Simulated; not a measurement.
# GeH3Cl: taking an electron away

Aim: the vertical ionisation energy of GeH3Cl, as cation minus neutral at the neutral's geometry, on several levels, and how well −ε(HOMO) stands in for it.

Program: an electronic-structure code, Gaussian basis. Level of theory: unrestricted cation, the program's frozen cores in correlated methods. These are calculated values, not measurements.

The runs, in order: UKS PBE-D4/def2-TZVPP; UKS r2SCAN-D4/def2-TZVPP; UKS PBE0-D4/def2-TZVPP; UKS B3LYP-D4/def2-TZVPP; UKS wB97X-V/def2-TZVPP; UKS wB97M-V/def2-TZVPP; UKS B2PLYP/def2-TZVPP; UHF-CCSD(T)/def2-TZVPP; UHF-CCSD(T)/def2-QZVPP; extrapolation to the limit; then −ε(HOMO) from the neutral's earlier runs with LDA (SPW92), PBE-D4, revPBE-D4, BLYP-D4, r2SCAN-D4, B97M-V, PBE0-D4, B3LYP-D4, r2SCANh-D4, r2SCAN0-D4, HSE06-D4, BHLYP-D4, CAM-B3LYP-D4, LC-ωPBE, ωB97X-V, ωB97M-V.

### 1 The geometry

An earlier PBE0-D4 in a triple-zeta def2 set relaxation fixed the geometry.

SMILES `[Cl][GeH3]`, 5 atoms, charge 0, spin multiplicity 1.

Atoms are counted from 1 here; the program's logs count them from 0.

Bond lengths: Cl1–Ge2 2.155 Å, Ge2–H3 1.532 Å, Ge2–H4 1.532 Å, Ge2–H5 1.532 Å. Angles: Cl1–Ge2–H3 107.1°, Cl1–Ge2–H4 107.1°, Cl1–Ge2–H5 107.1°, H3–Ge2–H4 111.7°, H3–Ge2–H5 111.7°, H4–Ge2–H5 111.7°.

### 2 Cation, UKS PBE-D4/def2-TZVPP

Input file in.yaml:

```yaml
crystal:
  periodic: [false, false, false]
  atoms:
    - {symbol: Cl, position_ang: [-1.875834, -0.025110, 0.641260]}
    - {symbol: Ge, position_ang: [0.161847, -0.013883, -0.060597]}
    - {symbol: H, position_ang: [0.160355, 0.656169, -1.438094]}
    - {symbol: H, position_ang: [0.618957, -1.473716, -0.140635]}
    - {symbol: H, position_ang: [0.984474, 0.782939, 0.956666]}
basis:
  gaussian: {orbitals: def2-TZVPP}
total_charge: 1
magnetization: {spin_polarized: true, initial_magnetization: 1}
hamiltonian: {xc: pbe, dispersion: d4}
```

Command:

```
$ dft run in.yaml --threads 2 --pin off --events-out ev --progress --plain --max-ram 32768MiB --backend cpu
```

After this run come: Cation, UKS r2SCAN-D4/def2-TZVPP; Cation, UKS PBE0-D4/def2-TZVPP; Cation, UKS B3LYP-D4/def2-TZVPP; Cation, UKS wB97X-V/def2-TZVPP; Cation, UKS wB97M-V/def2-TZVPP; Cation, UKS B2PLYP (frozen core)/def2-TZVPP; Cation, UHF-CCSD(T)/def2-TZVPP; Cation, UHF-CCSD(T)/def2-QZVPP.

**Question.** What will the summary of the whole plan be? Wanted: ionisation energy, CCSD(T)/CBS; nearest functional by difference; nearest −ε(HOMO); −ε(HOMO) of PBE; T1 of the cation.

As calculated:

| quantity | value |
| --- | --- |
| ionisation energy, CCSD(T)/CBS | 11.53 eV |
| nearest functional by difference | ωB97X-V (-0.12 eV) |
| nearest −ε(HOMO) | LC-ωPBE (+0.03 eV) |
| −ε(HOMO) of PBE | 7.39 eV |
| T1 of the cation | 0.030 |

Energy differences with functionals land within 0.64 eV of the reference. −ε(HOMO) of PBE misses by 4.1 eV, since self-interaction lifts the level. Among orbital estimates LC-ωPBE comes nearest. Hartree-Fock falls 1.03 eV short, as the neutral has more correlation energy than the cation. The cation's T1 (from the report) is 0.030, near the customary mark of 0.045 for open shells, so the coupled-cluster value is less safe. Correlated methods include outer-core shells of Ge, which these sets cover unevenly. With outer-core shells in play the reference is unsure by up to some tenths of an eV, so close misses can't be ranked.

**Sources of the measured values.**

The values here refer to the free GeH₃Cl molecule, a symmetric top of C₃ᵥ symmetry, and all are compiled values from reference works. The Ge–Cl bond length is 2.150 Å, from infrared and microwave spectroscopy of the gas [3]. The total electric dipole moment in the gas phase is 2.13 ± 0.02 D [2].

Vibrational spectroscopy of the gas gives all six fundamentals, three of species a₁ and three doubly degenerate ones of species e. The Ge–H stretches lie at 2121 cm⁻¹ (ν₁, a₁) and 2129.1 cm⁻¹ (ν₄, e) [1]. The GeH₃ deformations follow at 848 cm⁻¹ (ν₂, a₁) and 874.7 cm⁻¹ (ν₅, e), and the GeH₃ rock at 603.9 cm⁻¹ (ν₆, e) [1]. The lowest fundamental, mainly the Ge–Cl stretch, is at 423 cm⁻¹ (ν₃, a₁) [1]. The two Ge–H stretches are thus only about 8 cm⁻¹ apart, with the degenerate one higher, while the two deformations differ by about 27 cm⁻¹ in the same order.

These are observed fundamentals, and anharmonicity places the two Ge–H stretches some tens of cm⁻¹ below the corresponding harmonic frequencies, with much smaller effects expected for the Ge–Cl stretch. The compiled values suit a general check of a calculation better than a fine test.

Sources

[1] a printed reference work, on vibrational frequencies of small polyatomic molecules
[2] a printed reference work, on gas-phase electric dipole moments of inorganic molecules
[3] a printed reference work, on gas-phase molecular structures, bond lengths and angles

Cost: 27 of the runs behind this (inputs of 5 atoms) took 0.75 to 78 s of wall time each (median 3.7 s), on 2 threads (processor not recorded), plus one NVIDIA H100 GPU for 2 of the runs. For example: revPBE-D4/def2-TZVPP single point, 0.75 s on 2 threads; CAM-B3LYP-D4/def2-TZVPP single point, 1.4 s on 2 threads; r2SCANh-D4/def2-TZVPP single point, 2 s on 2 threads; CCSD(T)/def2-TZVPP single point, 4.3 s on 2 threads; r2SCAN-D4/def2-TZVPP, 18 s on 2 threads; wB97X-V/def2-TZVPP, 78 s on 2 threads. Each time covers all that its run computed. Some GPUs were shared with other jobs. The program was a development build.
